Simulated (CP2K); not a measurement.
# CsCl (SMILES [Cl][Cs]): a chain of runs

We compute a series of 8 runs (RPA@PBE/ccGRB-D) of ClCs. The setting varied is the cutoff. 

The calculation is run with CP2K 2026.2.

8 further runs of the same task are left out: 4 that didn't finish, 4 set aside as unsound or not needed.

**Experimental background.**

The equilibrium Cs–Cl distance is 2.9063 Å by microwave spectroscopy, a compiled value [2]; another compilation gives 2.91 Å [1], which is the same length to fewer decimals. Two compiled bond energies refer to the diatomic molecule: 435 kJ/mol [4], an older figure that later values slightly exceed, and 105 kcal/mol [5], which is about 4 kJ/mol higher. Separation into the ions Cs⁺ and Cl⁻ takes 4.870 eV, a compiled experimental De [3]. This is a different quantity from the energy needed to form neutral atoms, and it is larger by about 0.3 eV, because ionizing caesium costs more than chlorine returns on taking up the electron. The equilibrium distance and De both refer to the potential minimum and can be set directly beside a static calculation, whereas a dissociation energy counted from the vibrational ground state is smaller by the zero-point energy, roughly 0.01 eV.

The compiled electric dipole moments are 10.36 D [1], 10.42 D [7] and 10.5 D [6]. The last is an old value, slightly above the modern one of about 10.4 D. For the quadrupole coupling of the ³⁵Cl nucleus, a magnitude of 3 MHz is compiled [8]; this is a rough, old figure, and later measurements give a smaller coupling, so it indicates only that the coupling is weak and is no test of a calculated field gradient.

Sources

[1] a printed reference work, on dipole moments and bond data of small molecules
[2] a printed reference work, on bond lengths and angles of gas-phase inorganic molecules
[3] a printed reference work, on ionic bond model for alkali halide molecules
[4] a printed reference work, on melting points, boiling points and bond dissociation energies
[5] a printed reference work, on polar covalence and bond energies of gaseous halides
[6] a printed reference work, on ionic character and dipole moments of diatomics
[7] a printed reference work, on bond lengths and dipole moments of small molecules
[8] a printed reference work, on nuclear quadrupole coupling in diatomic halides

This is context; the session makes no direct comparison.

## 1. The structure to begin with

CsCl has 2 atoms, charge 0, and is taken as a singlet. As SMILES, `[Cl][Cs]`. The bond length is the measured one.

Bond lengths: Cl1–Cs2 2.906 Å.

## 2. The energy at RPA@PBE/ccGRB-D (density fitting, core potential, minimax 1, quadrature points 10) (run 1)

The input, qs.inp:

```
&GLOBAL
   PROJECT qs
   RUN_TYPE ENERGY
   PRINT_LEVEL MEDIUM
&END GLOBAL

&FORCE_EVAL
   METHOD QS
   &DFT
      BASIS_SET_FILE_NAME BASIS_ccGRB_UZH
      POTENTIAL_FILE_NAME POTENTIAL_UZH
      AUTO_BASIS RI_AUX MEDIUM
      SORT_BASIS EXP
      &QS
         METHOD GPW
         EPS_DEFAULT 1.0E-10
      &END QS
      &MGRID
         CUTOFF 350
         REL_CUTOFF 50
         NGRIDS 4
      &END MGRID
      &POISSON
         PERIODIC NONE
         POISSON_SOLVER MULTIPOLE
      &END POISSON
      &SCF
         SCF_GUESS ATOMIC
         EPS_SCF 1.0E-06
         MAX_SCF 50
         &OT
            MINIMIZER DIIS
            PRECONDITIONER FULL_ALL
         &END OT
         &OUTER_SCF
            EPS_SCF 1.0E-06
            MAX_SCF 5
         &END OUTER_SCF
      &END SCF
      &XC
         &XC_FUNCTIONAL PBE
         &END XC_FUNCTIONAL
         &WF_CORRELATION
            &RI_RPA
               QUADRATURE_POINTS 10
               MINIMAX_QUADRATURE T
               &HF
                  FRACTION 1
                  &SCREENING
                     EPS_SCHWARZ 1.0E-09
                  &END SCREENING
                  &MEMORY
                     MAX_MEMORY 1750
                  &END MEMORY
               &END HF
            &END RI_RPA
            MEMORY 1500
            &INTEGRALS
               ERI_METHOD OS
            &END INTEGRALS
            &LOW_SCALING
            &END LOW_SCALING
         &END WF_CORRELATION
      &END XC
      &PRINT
         &MOMENTS
            PERIODIC F
            REFERENCE COM
            MAX_MOMENT 1
         &END MOMENTS
         &MO_CUBES
            NLUMO 5
            NHOMO -1
            WRITE_CUBE F
         &END MO_CUBES
         &HIRSHFELD OFF
         &END HIRSHFELD
      &END PRINT
   &END DFT
   &SUBSYS
      &CELL
         ABC 9.4 9.4 12.3
         PERIODIC NONE
      &END CELL
      &COORD
         SCALED T
         Cl   0.50000000   0.50000000   0.38185886
         Cs   0.50000000   0.50000000   0.61814114
      &END COORD
      &KIND Cl
         BASIS_SET ccGRB-D-q7
         POTENTIAL GTH-PBE-q7
      &END KIND
      &KIND Cs
         BASIS_SET ccGRB-D-q9
         POTENTIAL GTH-PBE-q9
      &END KIND
   &END SUBSYS
&END FORCE_EVAL
```

On the command line:

```bash
OMP_NUM_THREADS=2 cp2k.psmp -i qs.inp -o qs.out
```

Output:

```text
CP2K| version string:                                       CP2K version 2026.2
[...]
 GLOBAL| Method name                                                        CP2K
[...]
 GLOBAL| Run type                                                         ENERGY
[...]
 DFT| Spin restricted Kohn-Sham (RKS) calculation                            RKS
 DFT| Multiplicity                                                             1
[...]
 DFT| Charge                                                                   0
[...]
 FUNCTIONAL| PBE:
 QS| Method:                                                                 GPW
[...]
 QS| Density cutoff [a.u.]:                                                175.0
[...]
 QS| Relative density cutoff [a.u.]:                                        25.0
[...]
                             - Atoms:                                          2
[...]
                             - Spherical basis functions:                     27
[...]
 Number of electrons:                                                         16
[...]
     1 OT DIIS     0.15E+00    0.6     0.19795165       -34.3281085422 -3.43E+01
[...]
    20 OT DIIS     0.15E+00    0.6     0.00000087       -35.1453100010 -5.39E-11
  *** SCF run converged in    20 steps ***
[...]
  Overlap energy of the core charge distribution:               0.00000000000001
  Self energy of the core charge distribution:                -76.05955879256932
  Core Hamiltonian energy:                                     16.03916518268442
  Hartree energy:                                              31.02153801404033
  Exchange-correlation energy:                                 -6.14645440517715
  Total energy:                                               -35.14531000102171
[...]
 HOMO - LUMO gap [eV] :    3.276307
[...]
 ENERGY| Total FORCE_EVAL ( QS ) energy [hartree]            -34.884145561532847
[...]
```

Run time: 16 s. Hardware: 2 threads of AMD EPYC 9R45 (Zen 5), shared host; peak memory 0.9 GiB.

## 3. The doublet cation: a single-point energy at RPA@PBE/ccGRB-D (density fitting, core potential, minimax 1, quadrature points 10) (run 2)

The input, calc.inp:

```
&FORCE_EVAL
   METHOD QS
   &DFT
      BASIS_SET_FILE_NAME BASIS_ccGRB_UZH
      POTENTIAL_FILE_NAME POTENTIAL_UZH
      AUTO_BASIS RI_AUX MEDIUM
      SORT_BASIS EXP
      CHARGE 1
      MULTIPLICITY 2
      UKS T
      &QS
         METHOD GPW
         EPS_DEFAULT 1.0E-10
      &END
      &MGRID
         CUTOFF 350
         REL_CUTOFF 50
         NGRIDS 4
      &END
      &POISSON
         PERIODIC NONE
         POISSON_SOLVER MULTIPOLE
      &END
      &SCF
         SCF_GUESS ATOMIC
         EPS_SCF 1.0E-06
         MAX_SCF 30
         &OT ON
            MINIMIZER DIIS
            PRECONDITIONER FULL_ALL
         &END
         &OUTER_SCF
            EPS_SCF 1.0E-06
            MAX_SCF 10
         &END
      &END
      &XC
         &XC_FUNCTIONAL PBE
         &END
         &WF_CORRELATION
            &RI_RPA
               QUADRATURE_POINTS 10
               MINIMAX_QUADRATURE T
               &HF
                  FRACTION 1
                  &SCREENING
                     EPS_SCHWARZ 1.0E-09
                     SCREEN_ON_INITIAL_P F
                  &END
                  &INTERACTION_POTENTIAL
                     POTENTIAL_TYPE COULOMB
                  &END
                  &MEMORY
                     MAX_MEMORY 1750
                  &END
               &END
            &END
            MEMORY 1500
            &INTEGRALS
               ERI_METHOD OS
            &END
            &LOW_SCALING
            &END
         &END
      &END
      &PRINT
         &MOMENTS
            PERIODIC F
            REFERENCE COM
            MAX_MOMENT 1
         &END
         &MO_CUBES
            NLUMO 5
            NHOMO -1
            WRITE_CUBE F
         &END
         &HIRSHFELD OFF
         &END
      &END
   &END
   &SUBSYS
      &CELL
         ABC [angstrom] 9.4 9.4 12.3
         PERIODIC NONE
      &END
      &COORD
         SCALED T
         Cl   0.50000000   0.50000000   0.38185886
         Cs   0.50000000   0.50000000   0.61814114
      &END
      &KIND Cl
         BASIS_SET ccGRB-D-q7
         POTENTIAL GTH-PBE-q7
      &END
      &KIND Cs
         BASIS_SET ccGRB-D-q9
         POTENTIAL GTH-PBE-q9
      &END
   &END
&END

&GLOBAL
   PROJECT_NAME calc
   RUN_TYPE ENERGY
   PRINT_LEVEL MEDIUM
&END
```

On the command line:

```bash
OMP_NUM_THREADS=2 cp2k.psmp -i calc.inp -o calc.out
```

Output:

```text
CP2K| version string:                                       CP2K version 2026.2
 CP2K| Input file name                                                  calc.inp

[... 253 lines left out ...]
  Decoupling Energy:                                               0.0840298195
[... 243 lines left out ...]
  Hartree energy:                                              31.21622069804760
[... 243 lines left out ...]
  Decoupling Energy:                                               0.0841470391
[... 252 lines left out ...]
  Decoupling Energy:                                               0.0420828950
[... 236 lines left out ...]
  outer SCF loop FAILED to converge after   11 iterations or  330 steps
[... 5 lines left out ...]
 *  \___/     SCF run NOT converged. To continue the calculation regardless,   *
 *    |             please set the keyword IGNORE_CONVERGENCE_FAILURE.         *
[... 5 lines left out ...]
 ===== Routine Calling Stack =====

            3 scf_env_do_scf
            2 qs_energies
            1 CP2K

--------------------------------------------------------------------------
```

Run time: 6.6 min. Hardware: 2 threads of AMD EPYC 9R45 (Zen 5), shared host; peak memory 0.99 GiB.

No converged result was reached.

Runs 3 to 6 aren't shown in full; the table further down has their settings and results.

## 4. The energy at RPA@PBE/ccGRB-D (density fitting, core potential, minimax 1, quadrature points 10) (run 7)

The input, qs.inp:

```
&GLOBAL
 PROJECT_NAME qs
 RUN_TYPE ENERGY
 PRINT_LEVEL MEDIUM
&END GLOBAL
&FORCE_EVAL
 METHOD QUICKSTEP
 &DFT
  BASIS_SET_FILE_NAME BASIS_ccGRB_UZH
  POTENTIAL_FILE_NAME POTENTIAL_UZH
  AUTO_BASIS RI_AUX MEDIUM
  SORT_BASIS EXP
  &QS
   METHOD GPW
   EPS_DEFAULT 1.0E-10
  &END QS
  # plane-wave cutoff in Ry
  &MGRID
   CUTOFF 800
   REL_CUTOFF 50
   NGRIDS 4
  &END MGRID
  &POISSON
   PERIODIC NONE
   POISSON_SOLVER MULTIPOLE
  &END POISSON
  # SCF settings
  &SCF
   SCF_GUESS ATOMIC
   EPS_SCF 1.0E-06
   MAX_SCF 50
   &OT
    MINIMIZER DIIS
    PRECONDITIONER FULL_ALL
   &END OT
   &OUTER_SCF
    EPS_SCF 1.0E-06
    MAX_SCF 5
   &END OUTER_SCF
  &END SCF
  &XC
   &XC_FUNCTIONAL PBE
   &END XC_FUNCTIONAL
   # correlation from orbitals
   &WF_CORRELATION
    &RI_RPA
     QUADRATURE_POINTS 10
     MINIMAX_QUADRATURE T
     # exact exchange
     &HF
      FRACTION 1
      &SCREENING
       EPS_SCHWARZ 1.0E-09
      &END SCREENING
      &MEMORY
       MAX_MEMORY 1750
      &END MEMORY
     &END HF
    &END RI_RPA
    MEMORY 1500
    &INTEGRALS
     ERI_METHOD OS
    &END INTEGRALS
    &LOW_SCALING
    &END LOW_SCALING
   &END WF_CORRELATION
  &END XC
  &PRINT
   &MOMENTS
    PERIODIC F
    REFERENCE COM
    MAX_MOMENT 1
   &END MOMENTS
   &MO_CUBES
    NLUMO 5
    NHOMO -1
    WRITE_CUBE F
   &END MO_CUBES
   &HIRSHFELD OFF
   &END HIRSHFELD
  &END PRINT
 &END DFT
 # atoms, cell and kinds
 &SUBSYS
  &CELL
   ABC 9.4 9.4 12.3
   PERIODIC NONE
  &END CELL
  &COORD
   SCALED T
   Cl   0.50000000   0.50000000   0.38185886
   Cs   0.50000000   0.50000000   0.61814114
  &END COORD
  &KIND Cl
   BASIS_SET ccGRB-D-q7
   POTENTIAL GTH-PBE-q7
  &END KIND
  &KIND Cs
   BASIS_SET ccGRB-D-q9
   POTENTIAL GTH-PBE-q9
  &END KIND
 &END SUBSYS
&END FORCE_EVAL
```

On the command line:

```bash
OMP_NUM_THREADS=2 cp2k.psmp qs.inp > qs.out
```

Output:

```text
CP2K| version string:                                       CP2K version 2026.2
[...]
 GLOBAL| Method name                                                        CP2K
[...]
 GLOBAL| Run type                                                         ENERGY
[...]
 DFT| Spin restricted Kohn-Sham (RKS) calculation                            RKS
 DFT| Multiplicity                                                             1
[...]
 DFT| Charge                                                                   0
[...]
 FUNCTIONAL| PBE:
 QS| Method:                                                                 GPW
[...]
 QS| Density cutoff [a.u.]:                                                400.0
[...]
 QS| Relative density cutoff [a.u.]:                                        25.0
[...]
                             - Atoms:                                          2
[...]
                             - Spherical basis functions:                     27
[...]
 Number of electrons:                                                         16
[...]
     1 OT DIIS     0.15E+00    2.4     0.19795155       -34.3281089420 -3.43E+01
[...]
    20 OT DIIS     0.15E+00    2.7     0.00000087       -35.1453102522 -5.41E-11
  *** SCF run converged in    20 steps ***
[...]
  Overlap energy of the core charge distribution:               0.00000000000001
  Self energy of the core charge distribution:                -76.05955879256932
  Core Hamiltonian energy:                                     16.03916530033263
  Hartree energy:                                              31.02153769030262
  Exchange-correlation energy:                                 -6.14645445029925
  Total energy:                                               -35.14531025223332
[...]
 HOMO - LUMO gap [eV] :    3.276320
[...]
 ENERGY| Total FORCE_EVAL ( QS ) energy [hartree]            -34.884145723242078
[...]
```

Run time: 59 s. Hardware: 2 threads of AMD EPYC 9R45 (Zen 5), shared host; peak memory 2.2 GiB.

## 5. The doublet cation: the energy at RPA@PBE/ccGRB-D (density fitting, core potential, minimax 1, quadrature points 10) (run 8)

The input, calc.inp:

```
&GLOBAL
  PROJECT_NAME calc
  RUN_TYPE ENERGY
  PRINT_LEVEL MEDIUM
&END GLOBAL

&FORCE_EVAL
  METHOD QUICKSTEP
  &DFT
    BASIS_SET_FILE_NAME BASIS_ccGRB_UZH
    POTENTIAL_FILE_NAME POTENTIAL_UZH
    AUTO_BASIS RI_AUX MEDIUM
    SORT_BASIS EXP
    CHARGE 1
    MULTIPLICITY 2
    UKS T
    &QS
      METHOD GPW
      EPS_DEFAULT 1.0E-10
    &END QS
    &MGRID
      CUTOFF 800
      REL_CUTOFF 50
      NGRIDS 4
    &END MGRID
    &POISSON
      PERIODIC NONE
      POISSON_SOLVER MULTIPOLE
    &END POISSON
    &SCF
      SCF_GUESS ATOMIC
      EPS_SCF 1.0E-06
      MAX_SCF 30
      &OT ON
        MINIMIZER DIIS
        PRECONDITIONER FULL_ALL
      &END OT
      &OUTER_SCF
        EPS_SCF 1.0E-06
        MAX_SCF 10
      &END OUTER_SCF
    &END SCF
    &XC
      &XC_FUNCTIONAL PBE
      &END XC_FUNCTIONAL
      &WF_CORRELATION
        &RI_RPA
          QUADRATURE_POINTS 10
          MINIMAX_QUADRATURE T
          &HF
            FRACTION 1
            &SCREENING
              EPS_SCHWARZ 1.0E-09
              SCREEN_ON_INITIAL_P F
            &END SCREENING
            &INTERACTION_POTENTIAL
              POTENTIAL_TYPE COULOMB
            &END INTERACTION_POTENTIAL
            &MEMORY
              MAX_MEMORY 1750
            &END MEMORY
          &END HF
        &END RI_RPA
        MEMORY 1500
        &INTEGRALS
          ERI_METHOD OS
        &END INTEGRALS
        &LOW_SCALING
        &END LOW_SCALING
      &END WF_CORRELATION
    &END XC
    &PRINT
      &MOMENTS
        PERIODIC F
        REFERENCE COM
        MAX_MOMENT 1
      &END MOMENTS
      &MO_CUBES
        NLUMO 5
        NHOMO -1
        WRITE_CUBE F
      &END MO_CUBES
      &HIRSHFELD OFF
      &END HIRSHFELD
    &END PRINT
  &END DFT
  &SUBSYS
    &CELL
      ABC [angstrom] 9.4 9.4 12.3
      PERIODIC NONE
    &END CELL
    &COORD
      SCALED T
      Cl   0.50000000   0.50000000   0.38185886
      Cs   0.50000000   0.50000000   0.61814114
    &END COORD
    &KIND Cl
      BASIS_SET ccGRB-D-q7
      POTENTIAL GTH-PBE-q7
    &END KIND
    &KIND Cs
      BASIS_SET ccGRB-D-q9
      POTENTIAL GTH-PBE-q9
    &END KIND
  &END SUBSYS
&END FORCE_EVAL
```

On the command line:

```bash
OMP_NUM_THREADS=2 cp2k.psmp -i calc.inp > calc.out 2>&1
```

Output:

```text
CP2K| version string:                                       CP2K version 2026.2
 CP2K| Input file name                                                  calc.inp

[... 253 lines left out ...]
  Decoupling Energy:                                               0.0840298188
[... 242 lines left out ...]
  Hartree energy:                                              31.21130983760836
[... 243 lines left out ...]
  Decoupling Energy:                                               0.0826014217
[... 252 lines left out ...]
  Decoupling Energy:                                               0.0152148034
[... 236 lines left out ...]
  outer SCF loop FAILED to converge after   11 iterations or  330 steps
[... 5 lines left out ...]
 *  \___/     SCF run NOT converged. To continue the calculation regardless,   *
 *    |             please set the keyword IGNORE_CONVERGENCE_FAILURE.         *
[... 5 lines left out ...]
 ===== Routine Calling Stack =====

            3 scf_env_do_scf
            2 qs_energies
            1 CP2K
```

Wall time 27 min (2 threads of AMD EPYC 9R45 (Zen 5), shared host); peak memory 2.8 GiB.

No converged result was reached.

## 6. Overview of the runs

| run | cutoff | iteration cap | partner | energy (Eh) | wall time |
| --- | --- | --- | --- | --- | --- |
| 1 | 350 | 50 | base | -34.884146 | 16 s |
| 2 | 350 | 30 | cation | not converged | 6.6 min |
| 3 | 450 | 50 | base | -34.884146 | 22 s |
| 4 | 450 | 30 | cation | not converged | 9.3 min |
| 5 | 600 | 50 | base | -34.884146 | 37 s |
| 6 | 600 | 30 | cation | not converged | 17 min |
| 7 | 800 | 50 | base | -34.884146 | 59 s |
| 8 | 800 | 30 | cation | not converged | 27 min |

Convergence of the total energy of singlet CsCl with the cutoff, against the last point:

| cutoff | from the last (mEh) | wall time |
| --- | --- | --- |
| 350 Ry | +0.000 | 16 s |
| 450 Ry | +0.000 | 22 s |
| 600 Ry | -0.000 | 37 s |
| 800 Ry | +0.000 | 59 s |

Convergence of the dipole moment (of the density that the program reports) of singlet CsCl with the cutoff, against the last point:

| cutoff | from the last (D) | wall time |
| --- | --- | --- |
| 350 Ry | +0.0000 | 16 s |
| 450 Ry | -0.0000 | 22 s |
| 600 Ry | +0.0000 | 37 s |
| 800 Ry | +0.0000 | 59 s |

## 7. Results

| quantity | value |
| --- | --- |
| run 7, RPA@PBE/ccGRB-D: total energy | -34.88415 Eh |
| run 7, RPA@PBE/ccGRB-D: dipole moment (of the density that the program reports) | 10.16 D |
| run 7, RPA@PBE/ccGRB-D: HOMO energy (PBE Kohn–Sham orbitals) | -4.31 eV |
| run 7, RPA@PBE/ccGRB-D: LUMO energy (PBE Kohn–Sham orbitals) | -1.03 eV |
| run 7, RPA@PBE/ccGRB-D: HOMO–LUMO gap (PBE Kohn–Sham orbitals) | 3.28 eV |
| run 7, RPA@PBE/ccGRB-D: RPA correlation energy | -252.4 mEh |

The total energy agrees within 0.001 eV over the runs. All runs together took 63 min, the longest 27 min. 4 of the 8 runs did not end normally.
